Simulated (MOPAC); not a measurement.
# PM6-D3 run of S2O (Disulfur monoxide)

What is the vertical ionisation energy of S2O (Disulfur monoxide) at PM6-D3? 

The results are computed with MOPAC 23.2.5.

6 further runs of the same task are left out: 6 set aside as unsound or not needed.

**What is known from experiment.**

The species is the bent gas-phase molecule with the atom order S–S–O; all the values are compiled ones from reference works. Its geometry comes from infrared and microwave spectroscopy and is given under several definitions of structure, which treat zero-point vibration differently and so need not coincide. The S–O distance is 1.45621 ± 0.00013 Å as the equilibrium value r_e, 1.4554 ± 0.0003 Å in the mass-dependent structure r_m^ρ, 1.4586 ± 0.0019 Å in the substitution structure r_s and 1.457 ± 0.015 Å in the effective structure r_0 [4]. These span about 0.003 Å, and the gap of 0.0008 Å between r_e and r_m^ρ exceeds their combined uncertainties. For comparison with a computed energy minimum, r_e is the appropriate S–O distance, since the other three are not defined at the minimum. The S–S distance is 1.8840 ± 0.0002 Å (r_m^ρ), 1.8852 ± 0.0022 Å (r_s) and 1.887 ± 0.012 Å (r_0) [4], three values that agree within their uncertainties. Of these, r_m^ρ is designed to approximate the equilibrium distance most closely, but the S–O results show that it can depart from r_e by more than its quoted error. The S–S–O angle depends little on the definition: it is 117.876 ± 0.004° at equilibrium, 117.89 ± 0.01° for r_m^ρ, 117.91 ± 0.17° for r_s and 118.01 ± 0.43° for r_0 [4], while another compilation gives an r_0 angle of 118° [3].

The rotational constants from rotational spectroscopy, in the A-reduction, are A = 41915.44 MHz, B = 5059.1 MHz and C = 4507.16 MHz [6]. A second compilation lists A₀ = 1.398 cm⁻¹, B₀ = 0.169 cm⁻¹ and C₀ = 0.150 cm⁻¹ for the ground vibrational level [3], and the two sets agree after conversion of units, to the digits given. With B and C close together and A much larger, the molecule is a near-prolate asymmetric top. The total electric dipole moment is 1.47 D [5]. The first ionisation energy of the SSO isomer is 10.584 ± 0.005 eV [2]. The enthalpy of formation of the ideal gas from the elements at 0 K is −12.75 ± 0.25 kcal/mol [1]. This enthalpy includes the molecule's zero-point energy, roughly 3 kcal/mol, which has to be added to a static electronic energy, with the corresponding terms for the elements, before the two are compared.

Sources

[1] a printed reference work, on enthalpies of formation of small gas molecules
[2] a printed reference work, on ionisation energies of gas-phase atoms and small molecules
[3] a printed reference work, on rotational constants and geometry of small molecules
[4] a printed reference work, on Structures of small inorganic molecules from spectroscopy
[5] a printed reference work, on electric dipole moments of small molecules
[6] a printed reference work, on rotational and centrifugal distortion constants of asymmetric rotors

The runs below aren't set against these values.

### Step 1. The molecule

The species is S2O (3 atoms), meant as a singlet with charge 0. SMILES: `O=S=S`. The shape was relaxed beforehand at PM6-D3.

Bond lengths: O1–S2 1.421 Å, S2–S3 1.880 Å. Angles: O1–S2–S3 128.2°.

### Step 2. Vibrational wavenumbers at PM6-D3

run.mop reads:

```
PM6-D3 FORCE THERMO(200,600,200) AUX(PRECISION=9) THREADS=1
Disulfur monoxide
O=S=S
O 0.549967 1 1.218201 1 0.535024 1
S 0.461862 1 -0.147681 1 0.151706 1
S -0.984675 1 -1.038205 1 -0.652699 1
```

The run is started by

```console
$ mopac run.mop
```

run.out:

```text
MOPAC v23.2.5
PM6-D3 CALCULATION RESULTS
[...]
           Empirical Formula: O S2  =     3 atoms
      MOLECULAR POINT GROUP   :   Cs
[...]
 DIPOLE           X         Y         Z       TOTAL
 POINT-CHG.     0.507    -3.835     0.000     3.868
 HYBRID         0.834     2.147     0.000     2.303
 SUM            1.341    -1.688     0.000     2.156
          GRADIENT NORM =   0.02627
[...]
          ZERO POINT ENERGY       2.937 KCAL/MOL
[...]
 FREQUENCY           249.50         O 1 -- S 2         +54.3% ( 92.5%)      1.1%
[...]
 FREQUENCY           658.97         S 2 -- S 3         +81.7% ( 99.9%)     99.1%
[...]
 FREQUENCY          1145.83         O 1 -- S 2         +85.6% ( 99.3%)     99.4%
[...]
   TEMP. (K)   PARTITION FUNCTION   H.O.F.    ENTHALPY  HEAT CAPACITY ENTROPY
                                   KCAL/MOL   CAL/MOLE    CAL/K/MOL  CAL/K/MOL
 298.00  VIB.     0.1496D+01                   400.0745     2.9151     2.1429
         ROT.     0.2462D+05                   888.2803     2.9808    23.0738
         INT.     0.3683D+05                  1288.3548     5.8959    25.2167
         TRA.     0.6933D+27                  1480.4672     4.9680    39.0551
         TOT.                       -7.337    2768.8219    10.8639    64.2717
 200.00  VIB.     0.1210D+01                   159.6003     1.9623     1.1770
         ROT.     0.1353D+05                   596.1613     2.9808    21.8851
[...]
           FORCE CONSTANT IN CARTESIAN COORDINATES (Millidynes/A)
    ATOM   CHEMICAL       X               Y               Z
   NUMBER   SYMBOL  FORCE CONSTANT  FORCE CONSTANT  FORCE CONSTANT
      1       O        8.138861        0.269718        0.001895
      2       S        9.577626        2.920225        0.006564
      3       S        2.059506        2.773926        0.002267
[...]
 * JOB ENDED NORMALLY *
[...]
```

Run time: 0.1 s. Hardware: 1 thread of Arm Neoverse N1, shared host.

### Step 3. The doublet cation: a single-point energy at PM6-D3

calc.mop reads:

```
PM6-D3 UHF CHARGE=1 DISP DOUBLET 1SCF AUX(PRECISION=6) T=10M THREADS=1
PM6-D3 energy

O      0.549967 +1     1.218201 +1     0.535024 +1
S      0.461862 +1    -0.147681 +1     0.151706 +1
S     -0.984675 +1    -1.038205 +1    -0.652699 +1
```

The run is started by

```console
$ mopac calc.mop
```

calc.out, shortened:

```text
MOPAC v23.2.5
PM6-D3 CALCULATION RESULTS
[...]
           Empirical Formula: O S2  =     3 atoms
      MOLECULAR POINT GROUP   :   Cs
[...]
     SCF FIELD WAS ACHIEVED
[...]
                              SUM =        199.75631 KCAL/MOL = FINAL HEAT OF FORMATION
          TOTAL ENERGY            =       -630.28488 EV
          ELECTRONIC ENERGY       =      -1274.64929 EV
          CORE-CORE REPULSION     =        644.36441 EV
          COSMO AREA              =         91.60 SQUARE ANGSTROMS
          COSMO VOLUME            =         75.87 CUBIC ANGSTROMS
          IONIZATION POTENTIAL    =         15.711336 EV
          ALPHA SOMO LUMO (EV)    =        -15.866 -7.509
          BETA  SOMO LUMO (EV)    =        -15.711 -8.678
          NO. OF ALPHA ELECTRONS  =          9
          NO. OF BETA  ELECTRONS  =          8
          MOLECULAR WEIGHT        =         80.1194         POINT GROUP:  Cs
[...]
                             CARTESIAN COORDINATES
   1    O        0.549967000     1.218201000     0.535024000
   2    S        0.461862000    -0.147681000     0.151706000
   3    S       -0.984675000    -1.038205000    -0.652699000
           Empirical Formula: O S2  =     3 atoms
      MOLECULAR POINT GROUP   :   Cs
[...]
              NET ATOMIC CHARGES AND DIPOLE CONTRIBUTIONS
  ATOM NO.   TYPE          CHARGE      No. of ELECS.   s-Pop       p-Pop       d-Pop
    1          O          -0.313969        6.3140     1.88862     4.42535
    2          S           1.338080        4.6619     1.73161     2.41656     0.51375
    3          S          -0.024110        6.0241     1.96704     3.85399     0.20308
 DIPOLE           X         Y         Z       TOTAL
 POINT-CHG.     2.730    -1.555     0.693     3.218
 HYBRID        -1.715    -0.811    -0.891     2.096
 SUM            1.016    -2.366    -0.198     2.582
[...]
                    (S**2)  =    0.780523
[...]
 * JOB ENDED NORMALLY *
[...]
```

Run time: 0.06 s. Hardware: 1 thread of Arm Neoverse N1, shared host.

### Step 4. Summary of results

Level: PM6-D3.

| quantity | value |
| --- | --- |
| run 2, PM6-D3: heat of formation | -7.3 kcal/mol |
| run 2, PM6-D3: lowest harmonic wavenumber | 250 cm⁻¹ |
| run 2, PM6-D3: highest harmonic wavenumber | 1146 cm⁻¹ |
| run 2, PM6-D3: zero-point energy | 12.3 kJ/mol |
| doublet cation: total energy | -23.16254 Eh |
| doublet cation: HOMO energy (over α and β) | -15.71 eV |
| doublet cation: LUMO energy (over α and β) | -8.68 eV |
| doublet cation: dispersion energy | -0.73 kJ/mol |
| doublet cation: heat of formation | 199.8 kcal/mol |
| doublet cation: ⟨S²⟩ | 0.781 |
| vertical ionisation energy (to the doublet cation) | 8.980 eV |

In words: The vertical ionisation energy comes to 8.98 eV (866 kJ/mol). All 3 modes (run 2, PM6-D3) are real, so the shape is a minimum at this level.
